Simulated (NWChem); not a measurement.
**CS (carbon monosulfide) at 6 levels**

We compute a comparison of 6 runs (B3LYP/6-31G*, BLYP/aug-cc-pVDZ, TPSS/cc-pVTZ, r2SCAN/cc-pVTZ, MP2/cc-pVTZ) of CS (carbon monosulfide). 

The calculation is run with NWChem 7.3.0.

**What is known from experiment.**

Carbon monosulfide is a diatomic molecule, described here in the gas phase. The values are compiled ones from reference works.

The equilibrium distance between carbon and sulfur is given as 1.53 Å [5], and a second compilation puts the bond length at 1.5349 Å [7], which rounds to the same figure. The rotational constant of the vibrational ground state, B₀, is 0.817085 cm⁻¹ [9]. Zero-point vibration makes B₀ smaller, by roughly 0.4 %, than the constant Bₑ that follows from a calculated equilibrium bond length.

The electric dipole moment is listed as 1.958 D [4] and as 1.98 D [5], a difference of about 0.02 D.

For the first ionisation energy, one compilation gives 11.33 ± 0.01 eV [1] and another 11.71 eV [2]. The higher figure is an old one and lies well above the usual value of about 11.3 eV, so the lower is to be preferred. Electron spectroscopy gives a vertical ionisation energy of 11.4 eV for the outermost valence shell [3]; this refers to ionisation at the geometry of the neutral molecule, and is to be compared with a calculation in which the ion is not allowed to relax. The electron affinity is small, at 0.21 eV [6] or 0.20 eV [2].

The energy needed to break the molecule into its atoms is listed as 173.6 ± 3.5 kcal/mol [7], an old value; more recent work places it slightly lower. The proton affinity, which measures the energy released when the gaseous molecule takes up a proton, is 791.5 kJ/mol [8].

Sources

[1] a printed reference work, on ionization potentials of gas-phase molecules
[2] a printed reference work, on absolute electronegativity and hardness of atoms and ligands
[3] a printed reference work, on molecular photoionization in astrophysics and aeronomy
[4] a printed reference work, on electric dipole moments of small molecules
[5] a printed reference work, on bond lengths and dipole moments of small molecules
[6] a printed reference work, on molecular dipole moments, polarizabilities and electron affinities
[7] a printed reference work, on bond lengths and energies of heteronuclear diatomics
[8] a printed reference work, on gas-phase proton affinities of small molecules
[9] a printed reference work, on infrared, rotational and Raman spectroscopy of small molecules

The runs below aren't set against these values.

## Step 1: The system as given

CS has 2 atoms, charge 0, and is taken as a singlet. SMILES: `[C-]#[S+]`. The bond length is the measured one.

Bond lengths: C1–S2 1.535 Å.

## Step 2: Energy and gradient at B3LYP/6-31G(d) (Cartesian functions) (run 1)

Contents of cs.nw:

```
start cs
memory 2200 mb
charge 0
geometry noautosym nocenter noautoz
 C      0.000000     0.000000     0.000000
 S      0.000000     0.000000     1.534941
end
basis cartesian
 C library 6-31G*
 S library 6-31G*
end
dft
 xc b3lyp
 mult 1
 grid xfine
 convergence energy 1e-08
 maxiter 100
 mulliken
 print low
end
task dft gradient
```

The run is started by

```
$ nwchem cs.nw > cs.out
```

The program printed:

```text
[...]
 d= 0,ls=0.0,diis     1   -436.1807954337 -4.69D+02  2.27D-02  3.13D-01     0.3
[...]
 d= 0,ls=0.0,diis    10   -436.2091399160 -5.90D-11  1.64D-07  1.85D-11     2.1
         Total DFT energy =     -436.209139915992
      One electron energy =     -665.926312831039
           Coulomb energy =      227.606864415770
    Exchange-Corr. energy =      -30.986087977181
 Nuclear repulsion energy =       33.096396476458
[...]
      Total Density - Mulliken Population Analysis
     ---------------------------------------------
    Atom       Charge   Shell Charges
 -----------   ------   -------------------------------------------------------
    1 C    6     6.10   1.99  0.87  1.50  1.03  0.74 -0.03
    2 S   16    15.90   2.00  1.99  5.97  1.46  2.98  0.50  1.00  0.00
[...]
                         DFT ENERGY GRADIENTS
    atom               coordinates                        gradient
                 x          y          z           x          y          z
   1 C       0.000000   0.000000   0.000000    0.000000  -0.000000   0.013641
   2 S       0.000000   0.000000   2.900618   -0.000000   0.000000  -0.013641
 Task  times  cpu:        2.5s     wall:        2.5s
 Total times  cpu:        2.6s     wall:        2.6s
```

Wall time 3.3 s (1 thread of Intel Xeon 6975P-C (Granite Rapids), shared host); peak memory 0.12 GiB.

## Step 3: Energy and gradient at BLYP/aug-cc-pVDZ (run 2)

Contents of cs.nw:

```
start cs
title "CS gradient"
memory 2200 mb
geometry noautosym nocenter noautoz
 C        0.000000       0.000000       0.000000
 S        0.000000       0.000000       1.534941
end
basis spherical bse
 C library aug-cc-pVDZ
 S library aug-cc-pVDZ
end
dft
 xc becke88 lyp
 grid xfine
 convergence energy 1e-08
 iterations 100
 mulliken
 print low
end
task dft gradient
```

The run is started by

```
$ nwchem cs.nw > cs.out
```

The program printed:

```text
[...]
 d= 0,ls=0.0,diis     1   -436.1888993288 -4.69D+02  1.88D-02  2.72D-01     0.9
[...]
 d= 0,ls=0.0,diis    10   -436.2185879846 -1.95D-09  1.19D-07  8.35D-11     5.9
         Total DFT energy =     -436.218587984636
      One electron energy =     -665.764301857135
           Coulomb energy =      227.405018088217
    Exchange-Corr. energy =      -30.955700692175
 Nuclear repulsion energy =       33.096396476458
[...]
      Total Density - Mulliken Population Analysis
     ---------------------------------------------
    Atom       Charge   Shell Charges
 -----------   ------   -------------------------------------------------------
    1 C    6     6.44   2.02  0.84  1.06  0.22  1.56  0.65  0.02  0.05  0.01
    2 S   16    15.56   2.00  2.05  0.99  0.82 -0.02  6.01  2.36  1.30  0.00  0.06 -0.01
[...]
                         DFT ENERGY GRADIENTS
    atom               coordinates                        gradient
                 x          y          z           x          y          z
   1 C       0.000000   0.000000   0.000000    0.000000   0.000000   0.032593
   2 S       0.000000   0.000000   2.900618   -0.000000  -0.000000  -0.032593
 Task  times  cpu:        9.1s     wall:        9.1s
 Total times  cpu:        9.1s     wall:        9.1s
```

Run time: 9.6 s. Hardware: 1 thread of Intel Xeon 6975P-C (Granite Rapids), shared host; peak memory 0.12 GiB.

## Step 4: Energy and forces at B3LYP/6-31G(d) (spherical functions) (run 3)

Contents of cs.nw:

```
START cs
TITLE "carbon monosulfide"
memory total 2200 mb
charge 0

GEOMETRY noautosym nocenter noautoz
  C     0.000000    0.000000    0.000000
  S     0.000000    0.000000    1.534941
END

BASIS spherical bse
  C library 6-31G*
  S library 6-31G*
END

DFT
  xc b3lyp
  grid xfine
  convergence energy 1e-08
  iterations 100
  mulliken
END

TASK dft gradient
```

The run is started by

```
$ nwchem cs.nw > cs.out
```

The program printed:

```text
[...]
          Wavefunction type:  closed shell.
          No. of atoms     :     2
          No. of electrons :    22
[...]
          Charge           :     0
          Spin multiplicity:     1
[...]
          AO basis - number of functions:    32
[...]
              XC Information
              --------------
                         B3LYP Method XC Potential
                     Hartree-Fock (Exact) Exchange  0.200
                        Slater Exchange Functional  0.800 local
                    Becke 1988 Exchange Functional  0.720 non-local
              Lee-Yang-Parr Correlation Functional  0.810
                  VWN I RPA Correlation Functional  0.190 local
[...]
 d= 0,ls=0.0,diis     1   -436.1781127350 -4.69D+02  2.29D-02  2.09D-01     0.3
[...]
 d= 0,ls=0.0,diis    10   -436.2048718601 -2.15D-11  8.49D-08  4.86D-12     2.0
         Total DFT energy =     -436.204871860147
      One electron energy =     -665.983070588745
           Coulomb energy =      227.692103200535
    Exchange-Corr. energy =      -31.010300948394
 Nuclear repulsion energy =       33.096396476458
[...]
      Total Density - Mulliken Population Analysis
     ---------------------------------------------
    Atom       Charge   Shell Charges
 -----------   ------   -------------------------------------------------------
    1 C    6     6.09   2.00  0.83  1.50  0.99  0.74  0.04
    2 S   16    15.91   2.00  2.00  5.97  1.40  2.98  0.51  1.01  0.06
[...]
  wavefunction    = closed shell
                         DFT ENERGY GRADIENTS
    atom               coordinates                        gradient
                 x          y          z           x          y          z
   1 C       0.000000   0.000000   0.000000    0.000000  -0.000000   0.013476
   2 S       0.000000   0.000000   2.900618   -0.000000   0.000000  -0.013476
[...]
```

Run time: 3 s. Hardware: 1 thread of Intel Xeon 6975P-C (Granite Rapids), shared host; peak memory 0.12 GiB.

Runs 4 to 5 aren't shown in full; the table further down has their settings and results.

## Step 5: Energy and forces at MP2/cc-pVTZ (run 6)

Contents of cs.nw:

```
start cs
title "CS mp2"
memory 2200 mb

geometry units angstroms noautosym nocenter noautoz
   C      0.000000     0.000000     0.000000
   S      0.000000     0.000000     1.534941
end

basis spherical bse
   * library cc-pVTZ
end

scf
   thresh 1e-08
   maxiter 80
   print medium
end

mp2
   freeze core 6
   tight
end

task mp2 gradient
```

The run is started by

```
$ nwchem cs.nw > cs.out
```

The program printed:

```text
[...]
  functions       =    64
[...]
  wavefunction    = RHF
[...]
         Total SCF energy =   -435.352687167337
      One-electron energy =   -665.696837811287
      Two-electron energy =    197.247754167492
 Nuclear repulsion energy =     33.096396476458
        Time for solution =     11.6s
[...]
          Total MP2 energy          -435.655485615912
[...]
                         mp2 ENERGY GRADIENTS
    atom               coordinates                        gradient
                 x          y          z           x          y          z
   1 C       0.000000   0.000000   0.000000   -0.000000  -0.000000   0.009418
   2 S       0.000000   0.000000   2.900618    0.000000   0.000000  -0.009418
[...]
```

Run time: 32 s. Hardware: 1 thread of Intel Xeon 6975P-C (Granite Rapids), shared host; peak memory 0.14 GiB.

## Step 6: Overview of the runs

| run | level | Cartesian functions | integration grid | energy (Eh) | largest force (eV/Å) | wall time |
| --- | --- | --- | --- | --- | --- | --- |
| 1 | B3LYP/6-31G* (Cartesian functions) | yes | xfine | -436.209140 | 0.701 | 3.3 s |
| 2 | BLYP/aug-cc-pVDZ | no | xfine | -436.218588 | 1.676 | 9.6 s |
| 3 | B3LYP/6-31G* (spherical functions) | no | xfine | -436.204872 | 0.693 | 3 s |
| 4 | TPSS/cc-pVTZ | no | xfine | -436.273237 | 0.723 | 15 s |
| 5 | r2SCAN/cc-pVTZ | no | xfine | -436.188144 | 0.316 | 15 s |
| 6 | MP2/cc-pVTZ | no | – | -435.655486 | 0.484 | 32 s |

## Step 7: What came out

| quantity | value |
| --- | --- |
| run 6: total energy | -435.65549 Eh |
| run 6: dipole moment (of the density that the program reports) | 2.19 D |
| run 6: HOMO energy (Hartree–Fock orbitals) | -12.57 eV |
| run 6: LUMO energy (Hartree–Fock orbitals) | 1.67 eV |
| run 6: HOMO–LUMO gap (Hartree–Fock orbitals) | 14.24 eV |
| run 6: correlation energy (6 core orbitals frozen) | -302.8 mEh |
| run 6: largest force on an atom | 0.484 eV/Å |

Over runs 3, 4, 5, 6 the dipole moment (its size) runs from 1.57 D (B3LYP/6-31G*) to 2.19 D (MP2/cc-pVTZ). The two ends differ in method and basis. Over runs 3, 4, 5 the HOMO–LUMO gap runs from 4.33 eV (TPSS/cc-pVTZ) to 6.20 eV (B3LYP/6-31G*). Totals of different functionals can't be ranked against each other. All runs together took 78 s, the longest 32 s.
